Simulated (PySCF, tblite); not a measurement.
# GeH3Br: changes of charge, part 2 of 2

tblite 0.8.0 and PySCF 2.14.0. Atoms count from 0. Earlier steps stand in the parts before.

## (11) Harmonic vibrations (GeH₃Br+ (doublet), [GeH3][Br+]): PBE0-D3(BJ)/def2-SVP

What the job is given:

```
{"job": {"xc": "PBE0", "basis": "def2-SVP", "d3": "d3bj", "grid": 2, "kind": "hessian"}, "charge": 1, "multiplicity": 2}
Ge    -0.338796     0.054735    -0.090433
Br     2.080857    -0.245354     0.201880
H     -0.432124     1.533070    -0.447314
H     -0.606193    -0.305768     1.385448
H     -0.667016    -1.023410    -1.115545
```

The log of the run:

```text
coarse grid: 22168 points
cycle   1  E = -4651.4303527560  dE = -1.382e+00  |g| = 3.181e-01  |ddm| = 1.512e+00
cycle   2  E = -4651.4330208083  dE = -2.668e-03  |g| = 3.611e-01  |ddm| = 6.529e-01
cycle   3  E = -4651.4731578414  dE = -4.014e-02  |g| = 4.063e-02  |ddm| = 3.073e-01
cycle   4  E = -4651.4738523557  dE = -6.945e-04  |g| = 1.739e-02  |ddm| = 6.388e-02
cycle   5  E = -4651.4740692010  dE = -2.168e-04  |g| = 3.124e-03  |ddm| = 3.006e-02
cycle   6  E = -4651.4741057268  dE = -3.653e-05  |g| = 2.639e-03  |ddm| = 1.481e-02
cycle   7  E = -4651.4741153874  dE = -9.661e-06  |g| = 6.055e-04  |ddm| = 6.627e-03
final grid: 42232 points
cycle   8  E = -4651.4740863011  dE = -1.086e-06  |g| = 4.032e-04  |ddm| = 2.145e-03
cycle   9  E = -4651.4740866506  dE = -3.496e-07  |g| = 3.163e-04  |ddm| = 1.278e-03
cycle  10  E = -4651.4740867474  dE = -9.673e-08  |g| = 1.389e-04  |ddm| = 4.825e-04
cycle  11  E = -4651.4740868577  dE = -1.104e-07  |g| = 3.635e-05  |ddm| = 1.197e-03
cycle  12  E = -4651.4740868626  dE = -4.851e-09  |g| = 1.913e-05  |ddm| = 1.768e-04
cycle  13  E = -4651.4740868648  dE = -2.197e-09  |g| = 1.221e-05  |ddm| = 1.582e-04
cycle  14  E = -4651.4740868651  dE = -3.502e-10  |g| = 3.563e-06  |ddm| = 6.849e-05
cycle  15  E = -4651.4740868652  dE = -3.547e-11  |g| = 2.203e-06  |ddm| = 1.925e-05
converged SCF energy = -4651.4740868652

mode    cm-1
  1     169.4
  2     392.1
  3     446.9
  4     750.2
  5     762.6
  6     819.1
  7    2109.4
  8    2224.3
  9    2239.4
ZPE 59.295  H(298)-E 73.022  G(298)-E -16.505 kJ/mol  S 300.28 J/(mol K)
```

It took 1.7 min on 1 thread of AMD EPYC, shared host; peak memory 0.96 GiB.

Zero-point energy 59.30 kJ/mol (xTB gave 48.18).

## (12) Single point (GeH3Br): wB97X-D3(BJ)/ma-def2-TZVP

Geometry: PBE0-D3(BJ)/def2-SVP, that of another charge or spin state.

What the job is given:

```
{"job": {"kind": "sp", "xc": "wB97X", "basis": "ma-def2-TZVP", "d3": "d3bj", "grid": 2}, "charge": 0, "multiplicity": 1}
Ge    -0.338796     0.054735    -0.090433
Br     2.080857    -0.245354     0.201880
H     -0.432124     1.533070    -0.447314
H     -0.606193    -0.305768     1.385448
H     -0.667016    -1.023410    -1.115545
```

The log of the run:

```text
coarse grid: 22168 points
cycle   1  E = -4652.7989461655  dE = -1.814e+00  |g| = 7.015e-01  |ddm| = 1.667e+00
cycle   2  E = -4652.8193011307  dE = -2.035e-02  |g| = 7.079e-01  |ddm| = 7.149e-01
cycle   3  E = -4652.8609234814  dE = -4.162e-02  |g| = 5.005e-02  |ddm| = 2.977e-01
cycle   4  E = -4652.8612630741  dE = -3.396e-04  |g| = 8.040e-03  |ddm| = 3.945e-02
cycle   5  E = -4652.8613013932  dE = -3.832e-05  |g| = 2.164e-03  |ddm| = 1.689e-02
cycle   6  E = -4652.8613040886  dE = -2.695e-06  |g| = 7.326e-04  |ddm| = 4.434e-03
final grid: 42232 points
cycle   7  E = -4652.8612878817  dE = -2.958e-07  |g| = 3.939e-04  |ddm| = 1.438e-03
cycle   8  E = -4652.8612879367  dE = -5.499e-08  |g| = 2.407e-04  |ddm| = 6.220e-04
cycle   9  E = -4652.8612879487  dE = -1.202e-08  |g| = 5.436e-05  |ddm| = 1.900e-04
cycle  10  E = -4652.8612879520  dE = -3.291e-09  |g| = 2.448e-05  |ddm| = 1.999e-04
converged SCF energy = -4652.8612879520
```

Wall time 5.5 s (1 thread of AMD EPYC, shared host).

## (13) Single point (GeH₃Br+ (doublet), [GeH3][Br+]): wB97X-D3(BJ)/ma-def2-TZVP

Geometry: PBE0-D3(BJ)/def2-SVP.

What the job is given:

```
{"job": {"kind": "sp", "xc": "wB97X", "basis": "ma-def2-TZVP", "d3": "d3bj", "grid": 2}, "charge": 1, "multiplicity": 2}
Ge    -0.338796     0.054735    -0.090433
Br     2.080857    -0.245354     0.201880
H     -0.432124     1.533070    -0.447314
H     -0.606193    -0.305768     1.385448
H     -0.667016    -1.023410    -1.115545
```

The log of the run:

```text
final grid: 42232 points
cycle   1  E = -4652.4725516663  dE = -3.883e-02  |g| = 1.903e-01  |ddm| = 4.731e-01
cycle   2  E = -4652.4791820807  dE = -6.630e-03  |g| = 1.604e-01  |ddm| = 2.521e-01
cycle   3  E = -4652.4837326489  dE = -4.551e-03  |g| = 1.238e-02  |ddm| = 8.104e-02
cycle   4  E = -4652.4839200696  dE = -1.874e-04  |g| = 5.838e-03  |ddm| = 1.727e-02
cycle   5  E = -4652.4840015691  dE = -8.150e-05  |g| = 3.664e-03  |ddm| = 1.101e-02
cycle   6  E = -4652.4840445340  dE = -4.296e-05  |g| = 1.330e-03  |ddm| = 1.002e-02
cycle   7  E = -4652.4840538970  dE = -9.363e-06  |g| = 3.912e-04  |ddm| = 5.921e-03
cycle   8  E = -4652.4840543210  dE = -4.240e-07  |g| = 1.422e-04  |ddm| = 1.220e-03
cycle   9  E = -4652.4840543768  dE = -5.584e-08  |g| = 6.614e-05  |ddm| = 4.093e-04
cycle  10  E = -4652.4840543942  dE = -1.741e-08  |g| = 3.786e-05  |ddm| = 2.181e-04
cycle  11  E = -4652.4840544029  dE = -8.662e-09  |g| = 2.797e-05  |ddm| = 1.425e-04
converged SCF energy = -4652.4840544029
```

Wall time 10 s (1 thread of AMD EPYC, shared host).

## (14) Single point (GeH3Br): wB97X-D3(BJ)/ma-def2-TZVP in tetrahydrofuran

Geometry: PBE0-D3(BJ)/def2-SVP.

What the job is given:

```
{"job": {"kind": "sp", "xc": "wB97X", "basis": "ma-def2-TZVP", "d3": "d3bj", "grid": 2, "solvent": "tetrahydrofuran"}, "charge": 0, "multiplicity": 1}
Ge    -0.182933     0.015408    -0.011859
Br     2.122455    -0.147794     0.049464
H     -0.533697     1.465431    -0.370408
H     -0.703256    -0.360546     1.381475
H     -0.683367    -0.963662    -1.081753
```

The log of the run:

```text
final grid: 42232 points
cycle   1  E = -4652.8747682570  dE = -2.857e-04  |g| = 8.735e-03  |ddm| = 4.590e-02
cycle   2  E = -4652.8748030594  dE = -3.480e-05  |g| = 5.496e-03  |ddm| = 2.089e-02
cycle   3  E = -4652.8748097103  dE = -6.651e-06  |g| = 2.050e-03  |ddm| = 5.883e-03
cycle   4  E = -4652.8748115403  dE = -1.830e-06  |g| = 7.655e-04  |ddm| = 4.605e-03
cycle   5  E = -4652.8748117971  dE = -2.568e-07  |g| = 2.466e-04  |ddm| = 1.956e-03
cycle   6  E = -4652.8748118097  dE = -1.267e-08  |g| = 4.491e-05  |ddm| = 3.725e-04
cycle   7  E = -4652.8748118109  dE = -1.122e-09  |g| = 1.063e-05  |ddm| = 1.012e-04
converged SCF energy = -4652.8748118109
```

It took 4.7 s on 1 thread of AMD EPYC, shared host.

## (15) Single point (GeH3Br+ (doublet), [GeH3][Br+]): wB97X-D3(BJ)/ma-def2-TZVP in tetrahydrofuran

Geometry: PBE0-D3(BJ)/def2-SVP.

What the job is given:

```
{"job": {"kind": "sp", "xc": "wB97X", "basis": "ma-def2-TZVP", "d3": "d3bj", "grid": 2, "solvent": "tetrahydrofuran"}, "charge": 1, "multiplicity": 2}
Ge    -0.338796     0.054735    -0.090433
Br     2.080857    -0.245354     0.201880
H     -0.432124     1.533070    -0.447314
H     -0.606193    -0.305768     1.385448
H     -0.667016    -1.023410    -1.115545
```

The log of the run:

```text
final grid: 42232 points
cycle   1  E = -4652.5660778324  dE = -1.857e-04  |g| = 4.907e-03  |ddm| = 3.259e-02
cycle   2  E = -4652.5660943236  dE = -1.649e-05  |g| = 2.193e-03  |ddm| = 1.002e-02
cycle   3  E = -4652.5660970954  dE = -2.772e-06  |g| = 9.999e-04  |ddm| = 2.175e-03
cycle   4  E = -4652.5660979239  dE = -8.285e-07  |g| = 4.327e-04  |ddm| = 1.240e-03
cycle   5  E = -4652.5660984434  dE = -5.195e-07  |g| = 2.078e-04  |ddm| = 1.051e-03
cycle   6  E = -4652.5660987208  dE = -2.774e-07  |g| = 1.351e-04  |ddm| = 8.052e-04
cycle   7  E = -4652.5660988585  dE = -1.377e-07  |g| = 7.611e-05  |ddm| = 7.441e-04
cycle   8  E = -4652.5660989111  dE = -5.256e-08  |g| = 5.071e-05  |ddm| = 4.516e-04
cycle   9  E = -4652.5660989446  dE = -3.349e-08  |g| = 2.395e-05  |ddm| = 5.087e-04
cycle  10  E = -4652.5660989506  dE = -6.084e-09  |g| = 1.197e-05  |ddm| = 2.221e-04
converged SCF energy = -4652.5660989506
```

It took 9.5 s on 1 thread of AMD EPYC, shared host.

## (16) Changes of charge: wB97X-D3(BJ)/ma-def2-TZVP

This step combines the energies above: geometries from PBE0-D3(BJ)/def2-SVP, zero-point and thermal terms from PBE0-D3(BJ)/def2-SVP.

What the job is given:

```
{"job": {"kind": "rx", "dirs": [1], "geom": {"xc": "PBE0", "basis": "def2-SVP", "d3": "d3bj", "grid": 1}, "hess": 1, "level": {"xc": "wB97X", "basis": "ma-def2-TZVP", "d3": "d3bj", "solvents": ["tetrahydrofuran"]}}, "charge": 0, "multiplicity": 1}
Ge    -0.182933     0.015408    -0.011859
Br     2.122455    -0.147794     0.049464
H     -0.533697     1.465431    -0.370408
H     -0.703256    -0.360546     1.381475
H     -0.683367    -0.963662    -1.081753
```

Output (the driver's rows laid out field by field):

```text
ionisation and electron attachment, wB97X-D3(BJ)/ma-def2-TZVP // PBE0-D3(BJ)/def2-SVP

row 1
  change                  oxidation
  charge                  1
  multiplicity            2
  vertical_ev             10.8234
  vertical_s2             0.754
  formula                 BrGeH3
  smiles                  [GeH3][Br+]
  kept                    yes
  pieces                  1
  point_group             Cs
  adiabatic_electronic_ev 10.5745
  adiabatic_ev            10.5313
  free_energy_ev          10.4687
  s2                      0.753
  bonds_moved             0 1 2.312 2.456; 0 4 1.534 1.523; 0 2 1.534 1.524; 0 3 1.534 1.543
  spin_on                 1 Br 0.968
  charge_moved            1 Br 0.677; 0 Ge 0.082; 3 H 0.081
  vertical_back_ev        10.265
  relaxation_parent_ev    0.3095
  relaxation_ion_ev       0.2489
  reorganisation_ev       0.5584
  solution                solvent tetrahydrofuran, absolute_potential_v 8.2947, solvation_parent_kj -5.65, solvation_ion_kj -215.41
```

It took 4.8 min on 1 thread of AMD EPYC, shared host.

Energy taken up on oxidation, or given off on reduction (eV; adiabatic with zero-point energy):

```csv
change,product,vertical,adiabatic,free energy,reorganisation,⟨S²⟩
oxidation (multiplicity 2),[GeH3][Br+],10.82,10.53,10.47,0.56,0.75
```

On oxidation to multiplicity 2 charge changes most on Br1 (+0.68 e), Ge0 (+0.08 e), H3 (+0.08 e); the spin sits on Br1 (0.97); the bond Ge0–Br1 goes from 2.312 to 2.456 Å; the absolute potential is 8.29 V in tetrahydrofuran.

## (17) Single point (GeH3Br): wB97X-D3(BJ)/STO-3G

Geometry: PBE0-D3(BJ)/def2-SVP.

What the job is given:

```
{"job": {"kind": "sp", "xc": "wB97X", "basis": "STO-3G", "d3": "d3bj", "grid": 2}, "charge": 0, "multiplicity": 1}
Ge    -0.182933     0.015408    -0.011859
Br     2.122455    -0.147794     0.049464
H     -0.533697     1.465431    -0.370408
H     -0.703256    -0.360546     1.381475
H     -0.683367    -0.963662    -1.081753
```

The log of the run:

```text
coarse grid: 22168 points
cycle   1  E = -4600.8222972344  dE = -6.119e+00  |g| = 3.938e-01  |ddm| = 2.305e+00
cycle   2  E = -4600.8951610428  dE = -7.286e-02  |g| = 6.096e-02  |ddm| = 9.669e-01
cycle   3  E = -4600.8967046057  dE = -1.544e-03  |g| = 1.360e-02  |ddm| = 1.185e-01
cycle   4  E = -4600.8968747490  dE = -1.701e-04  |g| = 4.895e-03  |ddm| = 4.950e-02
cycle   5  E = -4600.8968913162  dE = -1.657e-05  |g| = 8.210e-04  |ddm| = 1.626e-02
cycle   6  E = -4600.8968922605  dE = -9.444e-07  |g| = 1.110e-04  |ddm| = 4.811e-03
final grid: 42232 points
cycle   7  E = -4600.8967911474  dE = -1.134e-08  |g| = 4.854e-05  |ddm| = 3.705e-04
cycle   8  E = -4600.8967911493  dE = -1.985e-09  |g| = 1.864e-05  |ddm| = 1.507e-04
converged SCF energy = -4600.8967911493
```

Run time: 1.4 s. Hardware: 1 thread of AMD EPYC, shared host.

The run ended normally, but its values are not to be used for the molecule: the basis STO-3G is minimal.

## (18) Single point (GeH3Br+ (doublet)): wB97X-D3(BJ)/STO-3G

Geometry: PBE0-D3(BJ)/def2-SVP, that of another charge or spin state.

What the job is given:

```
{"job": {"kind": "sp", "xc": "wB97X", "basis": "STO-3G", "d3": "d3bj", "grid": 2}, "charge": 1, "multiplicity": 2}
Ge    -0.182933     0.015408    -0.011859
Br     2.122455    -0.147794     0.049464
H     -0.533697     1.465431    -0.370408
H     -0.703256    -0.360546     1.381475
H     -0.683367    -0.963662    -1.081753
```

The log of the run:

```text
final grid: 42232 points
cycle   1  E = -4600.5857963780  dE = -2.180e-02  |g| = 1.895e-02  |ddm| = 3.847e-01
cycle   2  E = -4600.5864071881  dE = -6.108e-04  |g| = 1.179e-02  |ddm| = 7.020e-02
cycle   3  E = -4600.5865328353  dE = -1.256e-04  |g| = 3.461e-03  |ddm| = 2.115e-02
cycle   4  E = -4600.5865779833  dE = -4.515e-05  |g| = 2.218e-03  |ddm| = 1.538e-02
cycle   5  E = -4600.5865966183  dE = -1.864e-05  |g| = 6.865e-04  |ddm| = 1.317e-02
cycle   6  E = -4600.5865991005  dE = -2.482e-06  |g| = 2.514e-04  |ddm| = 5.711e-03
cycle   7  E = -4600.5865992864  dE = -1.859e-07  |g| = 1.973e-05  |ddm| = 1.735e-03
cycle   8  E = -4600.5865992878  dE = -1.408e-09  |g| = 6.626e-06  |ddm| = 1.320e-04
converged SCF energy = -4600.5865992878
```

Run time: 2.2 s. Hardware: 1 thread of AMD EPYC, shared host.

It converged, yet the result is unsound: the basis STO-3G is minimal.

## (19) Single point (GeH3Br): wB97X-D3(BJ)/STO-3G

Geometry: PBE0-D3(BJ)/def2-SVP, that of another charge or spin state.

What the job is given:

```
{"job": {"kind": "sp", "xc": "wB97X", "basis": "STO-3G", "d3": "d3bj", "grid": 2}, "charge": 0, "multiplicity": 1}
Ge    -0.338796     0.054735    -0.090433
Br     2.080857    -0.245354     0.201880
H     -0.432124     1.533070    -0.447314
H     -0.606193    -0.305768     1.385448
H     -0.667016    -1.023410    -1.115545
```

The log of the run:

```text
coarse grid: 22168 points
cycle   1  E = -4600.7942145477  dE = -6.197e+00  |g| = 3.936e-01  |ddm| = 2.247e+00
cycle   2  E = -4600.8776535834  dE = -8.344e-02  |g| = 5.395e-02  |ddm| = 1.035e+00
cycle   3  E = -4600.8789237071  dE = -1.270e-03  |g| = 1.302e-02  |ddm| = 1.091e-01
cycle   4  E = -4600.8790791883  dE = -1.555e-04  |g| = 5.176e-03  |ddm| = 4.660e-02
cycle   5  E = -4600.8790971866  dE = -1.800e-05  |g| = 1.045e-03  |ddm| = 1.495e-02
cycle   6  E = -4600.8790988540  dE = -1.667e-06  |g| = 1.398e-04  |ddm| = 5.900e-03
final grid: 42232 points
cycle   7  E = -4600.8789763736  dE = -2.075e-08  |g| = 5.933e-05  |ddm| = 4.503e-04
cycle   8  E = -4600.8789763778  dE = -4.141e-09  |g| = 2.710e-05  |ddm| = 1.992e-04
converged SCF energy = -4600.8789763778
```

Run time: 1.3 s. Hardware: 1 thread of AMD EPYC, shared host.

A normal end doesn't make this result sound: the basis STO-3G is minimal.

## (20) Single point (GeH3Br+ (doublet), [GeH3][Br+]): wB97X-D3(BJ)/STO-3G

Geometry: PBE0-D3(BJ)/def2-SVP.

What the job is given:

```
{"job": {"kind": "sp", "xc": "wB97X", "basis": "STO-3G", "d3": "d3bj", "grid": 2}, "charge": 1, "multiplicity": 2}
Ge    -0.338796     0.054735    -0.090433
Br     2.080857    -0.245354     0.201880
H     -0.432124     1.533070    -0.447314
H     -0.606193    -0.305768     1.385448
H     -0.667016    -1.023410    -1.115545
```

The log of the run:

```text
final grid: 42232 points
cycle   1  E = -4600.5878271674  dE = -3.076e-02  |g| = 2.707e-02  |ddm| = 4.579e-01
cycle   2  E = -4600.5888231095  dE = -9.959e-04  |g| = 1.472e-02  |ddm| = 8.661e-02
cycle   3  E = -4600.5890318236  dE = -2.087e-04  |g| = 4.559e-03  |ddm| = 2.469e-02
cycle   4  E = -4600.5891314205  dE = -9.960e-05  |g| = 1.544e-03  |ddm| = 2.756e-02
cycle   5  E = -4600.5891479183  dE = -1.650e-05  |g| = 6.038e-04  |ddm| = 1.345e-02
cycle   6  E = -4600.5891503568  dE = -2.438e-06  |g| = 1.927e-04  |ddm| = 5.995e-03
cycle   7  E = -4600.5891505644  dE = -2.076e-07  |g| = 3.435e-05  |ddm| = 1.888e-03
cycle   8  E = -4600.5891505721  dE = -7.702e-09  |g| = 1.542e-05  |ddm| = 2.961e-04
converged SCF energy = -4600.5891505721
```

Run time: 2.2 s. Hardware: 1 thread of AMD EPYC, shared host.

It converged, yet the result is unsound: the basis STO-3G is minimal.

## (21) Changes of charge: wB97X-D3(BJ)/STO-3G

This step combines the energies above: geometries from PBE0-D3(BJ)/def2-SVP, zero-point and thermal terms from PBE0-D3(BJ)/def2-SVP.

What the job is given:

```
{"job": {"kind": "rx", "dirs": [1], "geom": {"xc": "PBE0", "basis": "def2-SVP", "d3": "d3bj", "grid": 1}, "hess": 1, "level": {"xc": "wB97X", "basis": "STO-3G", "d3": "d3bj"}}, "charge": 0, "multiplicity": 1}
Ge    -0.182933     0.015408    -0.011859
Br     2.122455    -0.147794     0.049464
H     -0.533697     1.465431    -0.370408
H     -0.703256    -0.360546     1.381475
H     -0.683367    -0.963662    -1.081753
```

Output (the driver's rows laid out field by field):

```text
ionisation and electron attachment, wB97X-D3(BJ)/STO-3G // PBE0-D3(BJ)/def2-SVP

row 1
  change                  oxidation
  charge                  1
  multiplicity            2
  vertical_ev             8.4408
  vertical_s2             0.751
  formula                 BrGeH3
  smiles                  [GeH3][Br+]
  kept                    yes
  pieces                  1
  point_group             Cs
  adiabatic_electronic_ev 8.3713
  adiabatic_ev            8.3281
  free_energy_ev          8.2655
  s2                      0.751
  bonds_moved             0 1 2.312 2.456; 0 4 1.534 1.523; 0 2 1.534 1.524; 0 3 1.534 1.543
  vertical_back_ev        7.8866
  relaxation_parent_ev    0.4848
  relaxation_ion_ev       0.0694
  reorganisation_ev       0.5542
```

Run time: 7.3 s. Hardware: 1 thread of AMD EPYC, shared host.

**Diagnosis.** The input is at fault (the basis is minimal or nearly so), so its values are no properties of the molecule.

## (22) What came out

What follows sums up all 2 parts.

```
                                     quantity                                  value
    strongest single infrared mode (GFN2-xTB)                   756 cm⁻¹, 634 km/mol
                 zero-point energy (GFN2-xTB)                          14.0 kcal/mol
                                  point group                                    C3v
         rotational constants (main isotopes)                  77.98, 2.35, 2.35 GHz
ionisation energy (wB97X-D3(BJ)/ma-def2-TZVP)  vertical 10.82 eV, adiabatic 10.53 eV
                                         runs     0 failed, 5 ended on unsound input
```

**Reading.** All 9 modes are real, so the xTB geometry is a minimum. The strongest single mode, at 756 cm⁻¹, has its largest shares on H3, H2 and H4 (the list is cut at 3 atoms). GFN2-xTB is a fitted tight-binding method: band positions and strengths are rough. Its intensities can rank the bands wrongly. Over 3 steps the energy fell by 0.059 eV; of the close pairs, Ge0–Br1 changed most, 2.258 to 2.312 Å (PBE0/def2-SVP). Steps that list no spin-orbit terms leave them out, which matters at and beside the heavy atoms. At wB97X-D3(BJ)/ma-def2-TZVP, relaxation with the zero-point term after oxidation moves the energy taken up from 10.82 eV (vertical) to 10.53 eV (adiabatic, with zero-point energy).
